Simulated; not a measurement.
# SnSe (GeS type): the structure under pressure, part 2 of 4

Aim: for SnSe (GeS type), follow the structure under pressure.

DFT LDA, scalar-relativistic, plane waves, PAW.

### 3 Cell and atoms relaxed at 5 GPa

It takes the final geometry of step 2.

input.yaml reads:

```yaml
crystal:
  lattice:
    - [11.0989194387, 0.0, 0.0]
    - [0.0, 4.072674667, 0.0]
    - [0.0, 0.0, 4.1825897538]
  atoms:
    - { symbol: Sn, position: [0.1162393009, 0.25, 0.9312466553] }
    - { symbol: Sn, position: [0.8837606991, 0.75, 0.0687533447] }
    - { symbol: Sn, position: [0.3837606991, 0.75, 0.4312466553] }
    - { symbol: Sn, position: [0.6162393009, 0.25, 0.5687533447] }
    - { symbol: Se, position: [0.8595289845, 0.25, 0.5195222855] }
    - { symbol: Se, position: [0.1404710155, 0.75, 0.4804777145] }
    - { symbol: Se, position: [0.6404710155, 0.75, 0.0195222855] }
    - { symbol: Se, position: [0.3595289845, 0.25, 0.9804777145] }
scf:
  occupations: { method: gaussian, width: 0.03 }
output:
  forces: true
  stress: true
  eigenvalues: true
hamiltonian:
  xc: lda
basis:
  ecutwfc: 500
kpoints:
  mp_grid: { grid: [4, 12, 12] }
relax:
  f_tol: 0.002
  max_steps: 60
  cell: { stress_tol: 0.02, p_target: 5 }
```

Command:

```
$ dft run input.yaml --threads 3 --pin off --max-ram 8192MiB --backend cpu --events-out ev --progress --plain --runs-dir out
```

Output:

```text
Warning: RAYON_NUM_THREADS=3 ignored (pool sized by the plan → 3); use --threads N
Engine: dft, x86_64-unknown-linux-gnu
Pseudopotentials: kind: paw
Pseudopotential: Sn, paw, valence charge 14, recommended cutoff 420 eV (normal), Sn.paw
Pseudopotential: Se, paw, valence charge 16, recommended cutoff 420 eV (normal), Se.paw
Functional definition: SPW92
  exchange = slater_x
  correlation = pw_c
Crystal: 8 atoms, lattice volume = 189.063 Å³
Basis set: ecut = 500 eV, 4825 PW (Γ)
Bands: 72, of which v1, the nominal top of the filled ones, is band 60 counted from 1 (59 counted from 0)
Symmetry: 8 space group operations
Space group: Pnma (ITA 62), of the structure as read, at distance tolerance 5.7e-5 Å
k-points: 147 of 576
Non-local potential: Sn, projectors of the file, l = 0: 2, l = 1: 2, l = 2: 2, l = 3: 2
Non-local potential: Se, projectors of the file, l = 0: 2, l = 1: 2, l = 2: 3, l = 3: 1
PAW form: soft (Blöchl's): semilocal exchange-correlation on the pseudo side does not see the compensation charge
PAW frozen core: Sn, regenerated for the run's functional, and the local potential with it (the file was generated under x = pbe(κ = 0.804, μ = 0.2195149727645171), c = pbe(β = 0.06672455060314922))
PAW frozen core: Se, regenerated for the run's functional, and the local potential with it (the file was generated under x = pbe(κ = 0.804, μ = 0.2195149727645171), c = pbe(β = 0.06672455060314922))
PAW one-centre angular grid: Sn, 590 points (default); XC on 64 Gauss nodes
PAW one-centre angular grid: Se, 590 points (default); XC on 64 Gauss nodes
Initial density: superposition of atomic densities (neutral atoms: chi_scale 0, normalization atom), corrected by the library's trained network
Initial wavefunctions: pseudopotential atomic-orbital guess
Functional: x = slater, c = lda
SCF iter   1: F=—  HF=-45054.544616 eV  |F-HF|=—  |Δ(HF+E_count)|=         —  Δρ=5.64e-3  dr2=2.94e-2  ethr=1.77e-3  ⟨swp⟩=6.4  Hψ=40574  notcnv=0  defer=103
preconditioner: auto → Resta (q_TF=auto, 2.529 Å⁻¹)  ε∞=3.0  [insulator: Δε(μ)=0.096 eV  Ē_g=16.970 eV  σ=0.030 eV  W_gap=0.98  n_scr=56 (ndim 8)  ℏωp=24.2 eV  f_vac=0.000  D(μ)=0.02/eV (n_scr^D=0)  ε∞_Penn≈3.0]
SCF iter   2: F=—  HF=-45054.526185 eV  |F-HF|=—  |Δ(HF+E_count)|=   1.84e-2  Δρ=2.83e-3  dr2=7.56e-3  ethr=2.45e-5  ⟨swp⟩=2.7  Hψ=18710  notcnv=0  defer=874
SCF iter   3: F=—  HF=-45054.523601 eV  |F-HF|=—  |Δ(HF+E_count)|=   2.58e-3  Δρ=4.71e-4  dr2=5.72e-4  ethr=6.30e-6  ⟨swp⟩=2.0  Hψ=15965  notcnv=0  defer=874
SCF iter   4: F=—  HF=-45054.523437 eV  |F-HF|=—  |Δ(HF+E_count)|=   1.64e-4  Δρ=2.45e-4  dr2=7.07e-5  ethr=4.77e-7  ⟨swp⟩=2.0  Hψ=15590  notcnv=0  defer=874
SCF iter   5: F=—  HF=-45054.523431 eV  |F-HF|=—  |Δ(HF+E_count)|=   5.89e-6  Δρ=3.90e-5  dr2=1.81e-6  ethr=5.89e-8  ⟨swp⟩=2.0  Hψ=18530  notcnv=0  defer=874
SCF iter   6: F=—  HF=-45054.523430 eV  |F-HF|=—  |Δ(HF+E_count)|=   1.35e-6  Δρ=2.68e-5  dr2=1.00e-6  ethr=1.51e-9  ⟨swp⟩=2.0  Hψ=18530  notcnv=0  defer=874
SCF iter   7: F=-45054.523429 eV  HF=-45054.523429 eV  |F-HF|=1.02e-7  |Δ(HF+E_count)|=   6.83e-7  Δρ=7.09e-6  dr2=8.52e-8  ethr=8.33e-11  ⟨swp⟩=8.5  Hψ=53546  notcnv=0
SCF 1 converged in 7 iterations: F = -45054.523429 eV  dr2 = 8.52e-8
relax step   1: F+E_penalty+E_count = -45054.52342920 eV  Δ(F+E_penalty+E_count) = +0.000e0 eV  max|allowed force component| = 2.319e-4 eV/Å  Δτ_max = 0.0000 Å  P = +2.998 GPa  Ω = 189.063 Å³  (7 SCF iters, dr2 threshold 1.00e-7 eV, accepted)
Crystal: 8 atoms, lattice volume = 172.607 Å³
Basis set: ecut = 500 eV, 4419 PW (Γ)
Initial density: handed on by an earlier stage of this run
Initial wavefunctions: those handed on with the density
iter 1 solved again at ethr=5.99e-5 eV; its pass at ethr=3.10e-3 eV (dr2=7.19e-2 eV) is discarded
SCF iter   1: F=—  HF=-45053.881088 eV  |F-HF|=—  |Δ(HF+E_count)|=         —  Δρ=5.15e-3  dr2=7.30e-2  ethr=5.99e-5  ⟨swp⟩=2.9  Hψ=51188  notcnv=0
preconditioner: auto → Resta (q_TF=auto, 2.568 Å⁻¹)  ε∞=3.1  [insulator: Δε(μ)=0.055 eV  Ē_g=17.364 eV  σ=0.030 eV  W_gap=0.62  n_scr=56 (ndim 8)  ℏωp=25.3 eV  f_vac=0.000  D(μ)=0.24/eV (n_scr^D=0)  ε∞_Penn≈3.1]
SCF iter   2: F=—  HF=-45053.863064 eV  |F-HF|=—  |Δ(HF+E_count)|=   1.80e-2  Δρ=2.52e-3  dr2=1.42e-2  ethr=5.99e-5  ⟨swp⟩=3.1  Hψ=15662  notcnv=0
SCF iter   3: F=—  HF=-45053.858887 eV  |F-HF|=—  |Δ(HF+E_count)|=   4.18e-3  Δρ=4.72e-4  dr2=5.36e-4  ethr=1.19e-5  ⟨swp⟩=2.1  Hψ=14320  notcnv=0
SCF iter   4: F=—  HF=-45053.858853 eV  |F-HF|=—  |Δ(HF+E_count)|=   3.44e-5  Δρ=1.30e-4  dr2=2.91e-5  ethr=4.46e-7  ⟨swp⟩=2.0  Hψ=12978  notcnv=0
SCF iter   5: F=—  HF=-45053.858848 eV  |F-HF|=—  |Δ(HF+E_count)|=   5.37e-6  Δρ=2.14e-5  dr2=9.02e-7  ethr=2.43e-8  ⟨swp⟩=2.0  Hψ=19397  notcnv=0
SCF iter   6: F=-45053.858847 eV  HF=-45053.858847 eV  |F-HF|=1.26e-7  |Δ(HF+E_count)|=   5.39e-7  Δρ=9.43e-6  dr2=1.66e-7  ethr=6.67e-10  ⟨swp⟩=6.8  Hψ=47240  notcnv=0
SCF 2 converged in 6 iterations: F = -45053.858847 eV  dr2 = 1.66e-7
relax step   2: F+E_penalty+E_count = -45053.85884701 eV  Δ(F+E_penalty+E_count) = +6.646e-1 eV  max|allowed force component| = 2.564e-1 eV/Å  Δτ_max = 0.0810 Å  P = +9.818 GPa  Ω = 172.607 Å³  energy of the carried Pulay correction = +1.001e-3 eV  (6 SCF iters, dr2 threshold 8.00e-7 eV, rejected (line search))
Crystal: 8 atoms, lattice volume = 184.231 Å³
Basis set: ecut = 500 eV, 4721 PW (Γ)
iter 1 solved again at ethr=4.23e-5 eV; its pass at ethr=3.10e-3 eV (dr2=5.07e-2 eV) is discarded
SCF iter   1: F=—  HF=-45054.423491 eV  |F-HF|=—  |Δ(HF+E_count)|=         —  Δρ=4.47e-3  dr2=4.97e-2  ethr=4.23e-5  ⟨swp⟩=2.9  Hψ=52980  notcnv=0
preconditioner: auto → Kerker (q_TF=auto, 2.540 Å⁻¹)  [metal: Δε(μ)=0.006 eV  Ē_g=17.116 eV  σ=0.030 eV  W_gap=0.11  n_scr=56 (ndim 8)  ℏωp=24.5 eV  f_vac=0.000  D(μ)=0.30/eV (n_scr^D=0)]
SCF iter   2: F=—  HF=-45054.413914 eV  |F-HF|=—  |Δ(HF+E_count)|=   9.58e-3  Δρ=2.46e-3  dr2=1.99e-2  ethr=4.14e-5  ⟨swp⟩=2.1  Hψ=12363  notcnv=0
SCF iter   3: F=—  HF=-45054.408542 eV  |F-HF|=—  |Δ(HF+E_count)|=   5.37e-3  Δρ=5.31e-4  dr2=1.61e-3  ethr=1.65e-5  ⟨swp⟩=2.8  Hψ=18856  notcnv=0
SCF iter   4: F=—  HF=-45054.408196 eV  |F-HF|=—  |Δ(HF+E_count)|=   3.47e-4  Δρ=2.24e-4  dr2=1.96e-4  ethr=1.34e-6  ⟨swp⟩=2.0  Hψ=18259  notcnv=0
SCF iter   5: F=—  HF=-45054.408115 eV  |F-HF|=—  |Δ(HF+E_count)|=   8.09e-5  Δρ=9.05e-5  dr2=2.84e-5  ethr=1.63e-7  ⟨swp⟩=2.0  Hψ=19401  notcnv=0
SCF iter   6: F=—  HF=-45054.408111 eV  |F-HF|=—  |Δ(HF+E_count)|=   3.77e-6  Δρ=4.40e-5  dr2=5.23e-6  ethr=2.36e-8  ⟨swp⟩=2.0  Hψ=19402  notcnv=0
SCF iter   7: F=—  HF=-45054.408160 eV  |F-HF|=—  |Δ(HF+E_count)|=   4.85e-5  Δρ=1.11e-5  dr2=4.00e-7  ethr=4.36e-9  ⟨swp⟩=3.0  Hψ=19421  notcnv=0
SCF iter   8: F=—  HF=-45054.408160 eV  |F-HF|=—  |Δ(HF+E_count)|=   2.20e-8  Δρ=3.16e-6  dr2=3.89e-8  ethr=3.33e-10  ⟨swp⟩=2.0  Hψ=12607  notcnv=0
SCF iter   9: F=—  HF=-45054.408160 eV  |F-HF|=—  |Δ(HF+E_count)|=   6.25e-9  Δρ=1.11e-6  dr2=3.01e-9  ethr=3.24e-11  ⟨swp⟩=2.1  Hψ=13242  notcnv=0
SCF iter  10: F=—  HF=-45054.408160 eV  |F-HF|=—  |Δ(HF+E_count)|=  5.24e-10  Δρ=4.39e-7  dr2=4.72e-10  ethr=2.51e-12  ⟨swp⟩=2.0  Hψ=16461  notcnv=0
SCF iter  11: F=—  HF=-45054.408160 eV  |F-HF|=—  |Δ(HF+E_count)|=  1.96e-10  Δρ=1.34e-7  dr2=5.66e-11  ethr=1.00e-12  ⟨swp⟩=2.0  Hψ=13662  notcnv=0
SCF iter  12: F=-45054.408160 eV  HF=-45054.408160 eV  |F-HF|=2.18e-11  |Δ(HF+E_count)|=    0.00e0  Δρ=4.66e-8  dr2=4.61e-12  ethr=1.00e-12  ⟨swp⟩=6.0  Hψ=42362  notcnv=0
SCF 3 converged in 12 iterations: F = -45054.408160 eV  dr2 = 4.61e-12
relax step   3: F+E_penalty+E_count = -45054.40815960 eV  Δ(F+E_penalty+E_count) = +1.153e-1 eV  max|allowed force component| = 2.070e-2 eV/Å  Δτ_max = 0.0154 Å  P = +4.727 GPa  Ω = 184.231 Å³  energy of the carried Pulay correction = +2.861e-4 eV  (12 SCF iters, accepted)
[... 11 lines left out ...]
relax step   4: F+E_penalty+E_count = -45054.38088923 eV  Δ(F+E_penalty+E_count) = +2.727e-2 eV  max|allowed force component| = 3.076e-2 eV/Å  Δτ_max = 0.0181 Å  P = +5.039 GPa  Ω = 183.316 Å³  energy of the carried Pulay correction = +3.406e-4 eV  (6 SCF iters, dr2 threshold 2.24e-7 eV, accepted)
[... 9 lines left out ...]
relax step   5: F+E_penalty+E_count = -45054.37984228 eV  Δ(F+E_penalty+E_count) = +1.047e-3 eV  max|allowed force component| = 2.574e-2 eV/Å  Δτ_max = 0.0038 Å  P = +5.065 GPa  Ω = 183.271 Å³  energy of the carried Pulay correction = +3.436e-4 eV  (5 SCF iters, dr2 threshold 5.91e-8 eV, accepted)
[... 12 lines left out ...]
relax step   6: F+E_penalty+E_count = -45054.37637516 eV  Δ(F+E_penalty+E_count) = +3.467e-3 eV  max|allowed force component| = 6.222e-3 eV/Å  Δτ_max = 0.0455 Å  P = +4.988 GPa  Ω = 183.096 Å³  energy of the carried Pulay correction = +3.540e-4 eV  (6 SCF iters, dr2 threshold 4.14e-8 eV, accepted)
[... 11 lines left out ...]
relax step   7: F+E_penalty+E_count = -45054.37464312 eV  Δ(F+E_penalty+E_count) = +1.732e-3 eV  max|allowed force component| = 5.582e-3 eV/Å  Δτ_max = 0.0112 Å  P = +5.016 GPa  Ω = 183.036 Å³  energy of the carried Pulay correction = +3.575e-4 eV  (6 SCF iters, dr2 threshold 8.60e-9 eV, accepted)
[... 11 lines left out ...]
relax step   8: F+E_penalty+E_count = -45054.37506808 eV  Δ(F+E_penalty+E_count) = -4.250e-4 eV  max|allowed force component| = 2.162e-3 eV/Å  Δτ_max = 0.0034 Å  P = +4.999 GPa  Ω = 183.049 Å³  energy of the carried Pulay correction = +3.569e-4 eV  (6 SCF iters, dr2 threshold 4.98e-9 eV, accepted)
[... 11 lines left out ...]
relax step   9: F+E_penalty+E_count = -45054.37409861 eV  Δ(F+E_penalty+E_count) = +9.695e-4 eV  max|allowed force component| = 1.907e-4 eV/Å  Δτ_max = 0.0023 Å  P = +5.000 GPa  Ω = 183.017 Å³  energy of the carried Pulay correction = +3.588e-4 eV  (6 SCF iters, dr2 threshold 2.92e-10 eV, accepted)
Initial wavefunctions: pseudopotential atomic-orbital guess (no wavefunctions were taken with the density)
iter 1 solved again at ethr=3.67e-7 eV; its pass at ethr=3.10e-3 eV (dr2=4.40e-4 eV) is discarded
SCF iter   1: F=—  HF=-45054.373704 eV  |F-HF|=—  |Δ(HF+E_count)|=         —  Δρ=1.37e-5  dr2=3.10e-8  ethr=3.67e-7  ⟨swp⟩=3.0  Hψ=65187  notcnv=0
eigensolver tolerance schedule: the retry pair's looser diagonalisation over-reported the residual by 14193.05 of it (diagonalisation noise at an unbounded share of the residual, at the tolerance the schedule requests for it); recorded, not acted on — ethr = c·dr2/N_el stays at c = 1.0e-1
preconditioner: auto → Resta (q_TF=auto, 2.543 Å⁻¹)  ε∞=3.1  [insulator: Δε(μ)=0.067 eV  Ē_g=17.133 eV  σ=0.030 eV  W_gap=0.61  n_scr=56 (ndim 8)  ℏωp=24.6 eV  f_vac=0.000  D(μ)=0.25/eV (n_scr^D=0)  ε∞_Penn≈3.1]
SCF iter   2: F=—  HF=-45054.373756 eV  |F-HF|=—  |Δ(HF+E_count)|=   5.16e-5  Δρ=7.10e-6  dr2=8.25e-9  ethr=2.58e-11  ⟨swp⟩=3.5  Hψ=23605  notcnv=0
SCF iter   3: F=—  HF=-45054.373756 eV  |F-HF|=—  |Δ(HF+E_count)|=   1.85e-8  Δρ=1.80e-6  dr2=6.42e-10  ethr=6.88e-12  ⟨swp⟩=1.0  Hψ=10585  notcnv=0
iter 4 did not close the SCF: its close was put off for the readings that it lacked (scf_convergence_deferred on its scf_iter line)
SCF iter   4: F=-45054.373756 eV  HF=-45054.373756 eV  |F-HF|=0.00e0  |Δ(HF+E_count)|=   1.11e-9  Δρ=8.54e-8  dr2=7.68e-12  ethr=1.00e-12  ⟨swp⟩=1.0  Hψ=10584  notcnv=0
iter 5 did not close the SCF: its close was put off for the readings that it lacked (scf_convergence_deferred on its scf_iter line)
SCF iter   5: F=-45054.373756 eV  HF=-45054.373756 eV  |F-HF|=0.00e0  |Δ(HF+E_count)|=    0.00e0  Δρ=2.10e-8  dr2=3.96e-13  ethr=1.00e-12  ⟨swp⟩=1.0  Hψ=10584  notcnv=0
iter 6 did not close the SCF: its close was put off for the readings that it lacked (scf_convergence_deferred on its scf_iter line)
SCF iter   6: F=-45054.373756 eV  HF=-45054.373756 eV  |F-HF|=7.28e-12  |Δ(HF+E_count)|=    0.00e0  Δρ=4.46e-9  dr2=5.02e-14  ethr=1.00e-12  ⟨swp⟩=1.0  Hψ=10584  notcnv=0
iter 7 did not close the SCF: its close was put off for the readings that it lacked (scf_convergence_deferred on its scf_iter line)
SCF iter   7: F=-45054.373756 eV  HF=-45054.373756 eV  |F-HF|=0.00e0  |Δ(HF+E_count)|=    0.00e0  Δρ=1.51e-9  dr2=6.56e-15  ethr=1.00e-12  ⟨swp⟩=1.0  Hψ=10584  notcnv=0
SCF iter   8: F=-45054.373756 eV  HF=-45054.373756 eV  |F-HF|=1.46e-11  |Δ(HF+E_count)|=    0.00e0  Δρ=3.73e-10  dr2=1.13e-16  ethr=1.00e-12  ⟨swp⟩=3.0  Hψ=31668  notcnv=0
SCF 10 converged in 8 iterations: F = -45054.373756 eV  dr2 = 1.13e-16
relax step  10: F+E_penalty+E_count = -45054.37375611 eV  Δ(F+E_penalty+E_count) = +3.425e-4 eV  max|allowed force component| = 1.769e-4 eV/Å  Δτ_max = 0.0000 Å  P = +5.000 GPa  Ω = 183.017 Å³  stress off target by 1.96e-3 GPa  SCF on the basis re-selected at this cell (its energy is not comparable with the rows above)  (8 SCF iters)
basis re-selected at this cell: Δ(F+E_penalty+E_count) = +3.425e-4 eV, ΔP = -0.001 GPa vs the last step (what re-selecting the basis moved, of the pressure what is left beyond the Pulay correction that the steps carried, after the strain that the cell walked since its last selection, with what the two solves' SCF thresholds leave and, on support functions, any second-order correction that the steps lacked; it is no measure of the basis error at this ecutwfc). This SCF's stress stands 1.96e-3 GPa from its target on what of the cell is left free (relax.cell.stress_tol is 2.00e-2 GPa) and its largest allowed force component is 1.77e-4 eV/Å (relax.f_tol is 2.00e-3 eV/Å): within both
SCF converged after 8 iterations
Free energy (F): -45054.373756 eV
Harris-Foulkes:  -45054.373756 eV  (|F-HF|=1.46e-11)
Internal energy: -45054.373642 eV  (E = F + TS)
E sigma→0 (E₀):  -45054.373699 eV
Entropy (-TS):   -0.000115 eV (-0.014 meV/atom)
Fermi energy:    11.252168 eV
--- Per-component energies (eV) ---
  E_band       = -1663.756777
  E_kinetic    = 1237.048906
  E_local      = -12067.503392  (includes V_loc(G=0)·N_el)
  E_nonlocal   = -2469.424321
  E_hartree    = 6493.325436
  E_xc         = -1940.680157
  E_vxc        = -800.565188  (∫ρ·V_xc dr)
  E_paw        = -23277.289288  (= ΣΔE_a)
  E_vpaw       = -549.962768  (= ΣTr[D̂ρ^β])
  E_aug_tail   = -0.000886  (compensation charges beyond the density's cutoff)
  E_ewald      = -13040.418982
  E_core_change = 10.569042  (= ΣΔE_core)
  E_smearing   = -0.000115  (= −TS)
  E_closure    = 0.000000  (closes the sum)
  Σ components = -45054.373756   (vs F -45054.373756, Δ=0.00e0)
--- Forces (eV/Å), atoms counted from 1 ---
  atom   1  Sn    -0.00010125     0.00000000     0.00017415
  atom   2  Sn     0.00010125     0.00000000    -0.00017415
  atom   3  Sn     0.00010125     0.00000000     0.00017415
  atom   4  Sn    -0.00010125     0.00000000    -0.00017415
  atom   5  Se     0.00017686     0.00000000    -0.00012126
  atom   6  Se    -0.00017686     0.00000000     0.00012126
  atom   7  Se    -0.00017686     0.00000000    -0.00012126
  atom   8  Se     0.00017686     0.00000000     0.00012126
  max |Σ_I F_I| component: 2.17e-19 eV/Å
--- Stress (GPa, compression-positive) ---
        5.000528       0.000000       0.000000
        0.000000       5.000047       0.000000
        0.000000       0.000000       4.998043
  P = ⅓ Tr σ = 4.9995 GPa (49.995 kbar)
--- Band table (eV; the first three rows and the last of 147) ---
  k-point 0: bands = ["-36.6852", "-36.6852", "-36.6850", "-36.6850", "-36.6820", "-36.6820", "-36.6818", "-36.6818", "-36.6747", "-36.6745", "-36.6744", "-36.6742", "-36.6712", "-36.6708", "-36.6707", "-36.6703", "-36.6702", "-36.6701", "-36.6699", "-36.6697", "-10.2910", "-10.2743", "-10.2721", "-10.2623", "-10.2592", "-10.2575", "-10.2484", "-10.2425", "-10.2308", "-10.2291", "-10.2291", "-10.2232", "-10.2152", "-10.2091", "-10.2037", "-10.1926", "-10.1830", "-10.1677", "-10.1447", "-10.1289", "-3.6152", "-3.0708", "-2.3996", "-1.5452", "3.5393", "4.7944", "5.0953", "6.0194", "6.0309", "6.9404", "7.0337", "7.5403", "7.7658", "7.9804", "8.2007", "9.0308", "9.2267", "9.5889", "10.2357", "10.3905", "11.2461", "14.2897", "14.4601", "14.5675", "14.7073", "14.7393", "15.6219", "15.7776", "16.1439", "16.2696", "16.5628", "16.9412"]
  k-point 1: bands = ["-36.6852", "-36.6852", "-36.6850", "-36.6850", "-36.6820", "-36.6820", "-36.6818", "-36.6818", "-36.6746", "-36.6745", "-36.6744", "-36.6742", "-36.6712", "-36.6708", "-36.6707", "-36.6703", "-36.6702", "-36.6701", "-36.6699", "-36.6698", "-10.2901", "-10.2724", "-10.2719", "-10.2624", "-10.2581", "-10.2579", "-10.2489", "-10.2434", "-10.2300", "-10.2298", "-10.2284", "-10.2241", "-10.2145", "-10.2088", "-10.2041", "-10.1926", "-10.1828", "-10.1684", "-10.1443", "-10.1292", "-3.5728", "-3.0327", "-2.3772", "-1.5439", "3.3484", "4.7772", "4.9245", "5.6131", "5.9350", "7.0410", "7.0958", "7.7322", "7.8231", "8.2552", "8.4137", "8.9610", "9.2665", "9.7965", "10.2196", "10.4001", "11.2268", "14.1810", "14.4008", "14.4777", "14.5178", "14.8494", "15.5270", "15.5395", "16.1706", "16.1860", "16.2099", "16.5662"]
  k-point 2: bands = ["-36.6852", "-36.6852", "-36.6850", "-36.6850", "-36.6820", "-36.6820", "-36.6818", "-36.6818", "-36.6746", "-36.6744", "-36.6744", "-36.6742", "-36.6711", "-36.6708", "-36.6706", "-36.6703", "-36.6702", "-36.6701", "-36.6699", "-36.6698", "-10.2874", "-10.2715", "-10.2673", "-10.2627", "-10.2599", "-10.2545", "-10.2501", "-10.2459", "-10.2316", "-10.2283", "-10.2268", "-10.2263", "-10.2135", "-10.2074", "-10.2051", "-10.1923", "-10.1824", "-10.1700", "-10.1433", "-10.1298", "-3.4482", "-2.9210", "-2.3185", "-1.5468", "2.9011", "4.4270", "4.5299", "5.2999", "5.5678", "7.2793", "7.2981", "7.9915", "8.1512", "8.4118", "8.8763", "9.3018", "9.3753", "10.0644", "10.2034", "10.4036", "11.3133", "13.4319", "13.6936", "14.3878", "14.7152", "14.8835", "14.9370", "15.4009", "15.6967", "15.8191", "16.2658", "16.3313"]
  k-point 146: bands = ["-36.6852", "-36.6852", "-36.6852", "-36.6852", "-36.6816", "-36.6816", "-36.6816", "-36.6816", "-36.6744", "-36.6744", "-36.6744", "-36.6744", "-36.6708", "-36.6708", "-36.6708", "-36.6708", "-36.6699", "-36.6699", "-36.6699", "-36.6699", "-10.2926", "-10.2926", "-10.2926", "-10.2926", "-10.2547", "-10.2547", "-10.2547", "-10.2547", "-10.2122", "-10.2122", "-10.2122", "-10.2122", "-10.1906", "-10.1906", "-10.1906", "-10.1906", "-10.1647", "-10.1647", "-10.1647", "-10.1647", "-1.7472", "-1.7472", "-1.7472", "-1.7472", "3.9941", "3.9941", "3.9941", "3.9941", "5.5843", "5.5843", "5.5843", "5.5843", "6.3956", "6.3956", "6.3956", "6.3956", "9.3012", "9.3012", "9.3012", "9.3012", "13.3319", "13.3319", "13.3319", "13.3319", "16.6482", "16.6482", "16.6482", "16.6482", "17.9675", "17.9675", "17.9675", "17.9675"]
--- Relaxed structure (9 steps of the walk, 8 accepted, 1 SCFs on fresh bases) ---
  F+E_penalty+E_count = -45054.37375611 eV   max|allowed force component| = 1.769e-4 eV/Å   (the final SCF, on the basis selected at the relaxed cell)
  cell:  # Å, volume = 183.0174 Å³
    - [10.995401783847976, 0.0, 0.0]
    - [0.0, 4.042229265633425, 0.0]
    - [0.0, 0.0, 4.1177535775695375]
  atoms:
    - { symbol: Sn, position: [0.116137887494521, 0.25, 0.9521025619399939] }
    - { symbol: Sn, position: [0.8838621125054791, 0.75, 0.04789743806000592] }
    - { symbol: Sn, position: [0.38386211250547897, 0.75, 0.452102561939994] }
    - { symbol: Sn, position: [0.6161378874945209, 0.25, 0.547897438060006] }
    - { symbol: Se, position: [0.8604835637190464, 0.25, 0.5142492533556773] }
    - { symbol: Se, position: [0.1395164362809533, 0.75, 0.48575074664432255] }
    - { symbol: Se, position: [0.6395164362809532, 0.75, 0.014249253355677343] }
    - { symbol: Se, position: [0.3604835637190466, 0.25, 0.9857507466443228] }
```

Wall time 4.7 min (3 threads of Intel Xeon 6975P-C (Granite Rapids), shared host); peak memory 2 GiB.

Step by step:

| step | E - E(step 1) (eV/cell) | largest force component (eV/Å) | pressure (GPa) | volume (Å³) |
| --- | --- | --- | --- | --- |
| 1 | 0.0000 | 0.0002 | 3.00 | 189.06 |
| 2 | 0.6646 | 0.2564 | 9.82 | 172.61 |
| 3 | 0.1153 | 0.0207 | 4.73 | 184.23 |
| 4 | 0.1425 | 0.0308 | 5.04 | 183.32 |
| 5 | 0.1436 | 0.0257 | 5.07 | 183.27 |
| 6 | 0.1471 | 0.0062 | 4.99 | 183.10 |
| 7 | 0.1488 | 0.0056 | 5.02 | 183.04 |
| 8 | 0.1484 | 0.0022 | 5.00 | 183.05 |
| 9 | 0.1493 | 0.0002 | 5.00 | 183.02 |
| 10 | 0.1497 | 0.0002 | 5.00 | 183.02 |

Step 1 is the start. Step 10 repeats the geometry before it on a plane-wave basis chosen anew for that cell, so its energy need not be comparable with the rows above. Step 2 was tried and not accepted.

«Before» is this run's own start.

|  | before | after | change |
| --- | --- | --- | --- |
| a (Å) | 11.099 | 10.995 | -0.9 % |
| b (Å) | 4.073 | 4.042 | -0.7 % |
| c (Å) | 4.183 | 4.118 | -1.6 % |
| volume (Å³/atom) | 23.63 | 22.88 | -3.2 % |
| shortest distance (Å) | 2.708 | 2.690 | -0.7 % |
| space group (0.01 Å) | Pnma | Pnma | same |

The run keeps the 8 symmetry operations of the start, so it could not have lowered the symmetry.

[end of part 2 of 4]
